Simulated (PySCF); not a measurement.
**SiH4 (SMILES [H][Si]([H])([H])[H]): NEVPT2(2,2)/STO-3G**

What is the energy change on altering one bond length of SiH4 at NEVPT2(2,2)/STO-3G? Input form: a Python script.

Program for the calculation: PySCF 2.14.0.

13 further runs of the same task are left out: 1 that didn't finish, 12 set aside as unsound or not needed.

**What is known from experiment.**

All values here are for the gas-phase molecule and come from reference works, so they suit general comparison rather than fine tests. The Si–H bond length is given as 1.480 ± 0.005 Å [3], with 1.479 Å [1] and 1.481 Å [2] beside it.

The vibrational fundamentals include the symmetric stretch ν₁ (a₁) at 2187.0 cm⁻¹, the antisymmetric stretch ν₃ (t₂) at 2190.6 cm⁻¹ and the bend ν₄ (t₂) at 914.2 cm⁻¹ [7]. Anharmonicity puts the observed stretches roughly 80 cm⁻¹ below harmonic frequencies, far more than the gap between the two.

The standard enthalpy of formation of the gas is 34.3 kJ/mol [4]; another compilation gives 8.2 kcal/mol at 298.15 K [6], which is the same value within rounding. Relative to a static reaction energy from solid silicon and H₂, zero-point motion raises the enthalpy by about 20 kJ/mol, and thermal terms at room temperature lower it by about 10 kJ/mol.

The first ionisation energy is 11.00 ± 0.02 eV [10]. This corresponds to the adiabatic threshold; vertical ionisation lies more than 1 eV higher, because the cation distorts strongly from the tetrahedral shape.

For the Si 2p core level, Rydberg series limits in soft X-ray absorption lie at 107.2 eV (2p₃/₂) and 107.8 eV (2p₁/₂) [9]. The difference of 0.6 eV is the spin-orbit splitting. Photoelectron spectroscopy gives a Si 2p binding energy of 107.1 eV [12], slightly below both limits.

Gas-kinetic measurements give Arrhenius activation energies for hydrogen abstraction. For attack by CF₃ they are 4.9 kcal/mol with SiH₄ and 6.0 kcal/mol with SiD₄; for CH₃ they are 6.9 and 8.2 kcal/mol [8]. Deuteration thus raises the activation energy by 1.1 and 1.3 kcal/mol, in the direction expected from the lower zero-point energy of the Si–D bond. These are fitted rate parameters, not classical barrier heights.

The remaining values are less secure. The bend ν₂ (e) is listed at 974.6 cm⁻¹ [7], a little above the usual value of about 970 cm⁻¹. Stretching frequencies of 2180 cm⁻¹ (symmetric) and 2183 cm⁻¹ (antisymmetric) [1] are old and several cm⁻¹ too low. A formation enthalpy of 30.54 kJ/mol [5] is likewise an older figure, below the now usual 34 kJ/mol. The average dipole polarizability of 5.44 × 10⁻²⁴ cm³ [11] is unusually high, the usual value being about 4.8 × 10⁻²⁴ cm³.

Sources

[1] a printed reference work, on XH stretching frequencies of simple hydrides
[2] a printed reference work, on equilibrium geometries of small hydride molecules
[3] a printed reference work, on bond lengths and angles of inorganic molecules
[4] a printed reference work, on standard thermodynamic data of inorganic substances
[5] a printed reference work, on standard thermochemical data of inorganic and organic substances
[6] a printed reference work, on standard thermochemical properties of inorganic compounds
[7] a printed reference work, on vibrational frequencies of small polyatomic molecules
[8] a printed reference work, on gas-phase hydrogen abstraction by radicals from silanes
[9] a printed reference work, on synchrotron absorption and photoionization spectroscopy of molecules
[10] a printed reference work, on ionisation energies of gas-phase atoms and small molecules
[11] a printed reference work, on average electric dipole polarizabilities of molecules
[12] a printed reference work, on core-level binding energies from photoelectron spectroscopy

This is context; the session makes no direct comparison.

### 1 The structure to begin with

SiH4: 5 atoms, total charge 0, spin state singlet. As SMILES, `[H][Si]([H])([H])[H]`. The shape is that of a GFN2-xTB optimisation.

Bond lengths: Si1–H2 1.461 Å, Si1–H3 1.461 Å, Si1–H4 1.461 Å, Si1–H5 1.461 Å. Angles: H2–Si1–H3 109.5°, H2–Si1–H4 109.5°, H2–Si1–H5 109.5°, H3–Si1–H4 109.5°, H3–Si1–H5 109.5°, H4–Si1–H5 109.5°.

### 2 The energy at NEVPT2(2,2)/STO-3G

job.py reads:

```python
import numpy
from pyscf import gto, scf, mp, mcscf, mrpt

system = gto.M(
    atom=[
    ('Si', (0.000060, -0.000040, 0.000090)),
    ('H', (0.011300, -0.019430, 1.460880)),
    ('H', (1.373450, 0.011260, -0.497760)),
    ('H', (-0.696580, 1.196700, -0.465720)),
    ('H', (-0.688230, -1.188490, -0.497490)),
],
    basis='sto-3g',
    spin=0,
    max_memory=1860,
    verbose=3,
)

mf = scf.RHF(system)
mf.conv_tol = 1e-10
mf.kernel()
if not mf.converged:
    mf = mf.newton().run(mf.mo_coeff, mf.mo_occ)

pt = mp.MP2(scf.addons.convert_to_uhf(mf)).run()
noons, natorbs = mcscf.addons.make_natural_orbitals(pt)
print('natural occupations', numpy.round(noons[:40], 4))
cas = mcscf.CASSCF(mf, 2, 2)
cas.fix_spin_(ss=0.0)
cas.natorb = True
cas.kernel(natorbs)
e_pt2 = mrpt.NEVPT(cas).kernel()
etot = cas.e_tot + e_pt2
print('E(%s) = %.9f' % ('NEVPT2', etot))
```

Command:

```console
$ OMP_NUM_THREADS=1 python job.py
```

Log:

```text
converged SCF energy = -287.913984027032
E(UMP2) = -287.962522188028  E_corr = -0.0485381609963162
E(SCS-UMP2) = -287.970853526037  E_corr = -0.0568694990052612
natural occupations [2.     1.9999 1.9998 1.9998 1.9998 1.9928 1.9877 1.9877 1.9877 0.014
 0.0103 0.0103 0.0103]
CASSCF energy = -287.929579751033
CASCI E = -287.929579751033  E(CI) = -1.52489089227674  S^2 = 0.0000000
Sr    (-1)',   E = -0.00000000000013
Si    (+1)',   E = -0.00000000000005
Sijrs (0)  ,   E = -0.03160559948391
Sijr  (+1) ,   E = -0.00279126268184
Srsi  (-1) ,   E = -0.00174104083964
Srs   (-2) ,   E = -0.00023729584162
Sij   (+2) ,   E = -0.00042423192021
Sir   (0)' ,   E = -0.00109556271738
Nevpt2 Energy = -0.037894993484770
E(NEVPT2) = -287.967474745
```

It took 1.1 s on 1 thread of Arm Neoverse V1, shared host; peak memory 0.12 GiB.

### 3 The distorted shape

start.xyz reads:

```xyz
5
H4Si
Si    -1.098660    -0.009080     0.398373
H     -1.087420    -0.028470     1.859163
H      1.373450     0.011260    -0.497760
H     -1.795300     1.187660    -0.067437
H     -1.786950    -1.197530    -0.099207
```

run.py reads:

```python
import numpy
from pyscf import gto, scf, mp, mcscf, mrpt

mol = gto.Mole()
mol.atom = 'start.xyz'
mol.charge = 0
mol.max_memory = 1860
mol.verbose = 3
mol.basis = 'sto-3g'
mol.build()

hf = mol.RHF()
hf.conv_tol = 1e-10
hf.kernel()
if not hf.converged:
    hf = hf.newton().run(hf.mo_coeff, hf.mo_occ)

pt = mp.MP2(scf.addons.convert_to_uhf(hf)).run()
noons, natorbs = mcscf.addons.make_natural_orbitals(pt)
print('natural occupations', numpy.round(noons[:40], 4))
cas = mcscf.CASSCF(hf, 2, 2)
cas.fix_spin_(ss=0.0)
cas.natorb = True
cas.kernel(natorbs)
e_pt2 = mrpt.NEVPT(cas).kernel()
etot = cas.e_tot + e_pt2
print('E(%s) = %.9f' % ('NEVPT2', etot))
```

Command:

```console
$ OMP_NUM_THREADS=1 python run.py
```

Log:

```text
converged SCF energy = -287.66930517117
E(UMP2) = -287.761807870796  E_corr = -0.0925026996265113
E(SCS-UMP2) = -287.777972717791  E_corr = -0.108667546621327
natural occupations [2.     1.9999 1.9998 1.9998 1.9998 1.9914 1.9861 1.9861 1.8605 0.1408
 0.013  0.0114 0.0114]
CASSCF energy = -287.770196815567
CASCI E = -287.770196815567  E(CI) = -1.01608441394421  S^2 = 0.0000000
Sr    (-1)',   E = -0.00000000006973
Si    (+1)',   E = -0.00000000005056
Sijrs (0)  ,   E = -0.03097732737048
Sijr  (+1) ,   E = -0.00329919872842
Srsi  (-1) ,   E = -0.00214217443734
Srs   (-2) ,   E = -0.00003136056798
Sij   (+2) ,   E = -0.00015992583036
Sir   (0)' ,   E = -0.00097234674250
Nevpt2 Energy = -0.037582333797366
E(NEVPT2) = -287.807779149
```

It took 0.8 s on 1 thread of Arm Neoverse V1, shared host; peak memory 0.12 GiB.

### 4 Outcome

At NEVPT2(2,2)/STO-3G:

```
                                                          quantity          value
                                         first shape: total energy  -287.96747 Eh
                 first shape: dipole moment (Hartree–Fock density)         0.00 D
                  first shape: HOMO energy (Hartree–Fock orbitals)      -11.59 eV
                  first shape: LUMO energy (Hartree–Fock orbitals)       14.68 eV
                first shape: HOMO–LUMO gap (Hartree–Fock orbitals)       26.27 eV
                                     distorted shape: total energy  -287.80778 Eh
             distorted shape: dipole moment (Hartree–Fock density)         1.27 D
              distorted shape: HOMO energy (Hartree–Fock orbitals)       -5.92 eV
              distorted shape: LUMO energy (Hartree–Fock orbitals)        4.15 eV
            distorted shape: HOMO–LUMO gap (Hartree–Fock orbitals)       10.07 eV
energy change with the Si1–H3 bond stretched from 1.461 to 2.630 Å       4.346 eV
```

With the Si1–H3 bond stretched from 1.461 to 2.630 Å the energy rises by 4.35 eV (419 kJ/mol). The first shape isn't relaxed at this level, so the change isn't measured from a minimum. The minimal basis adds a large error of its own. Mulliken charges (distorted shape) of the mean-field density run from -0.18 on H3 to +0.60 on Si1; they depend strongly on the basis.
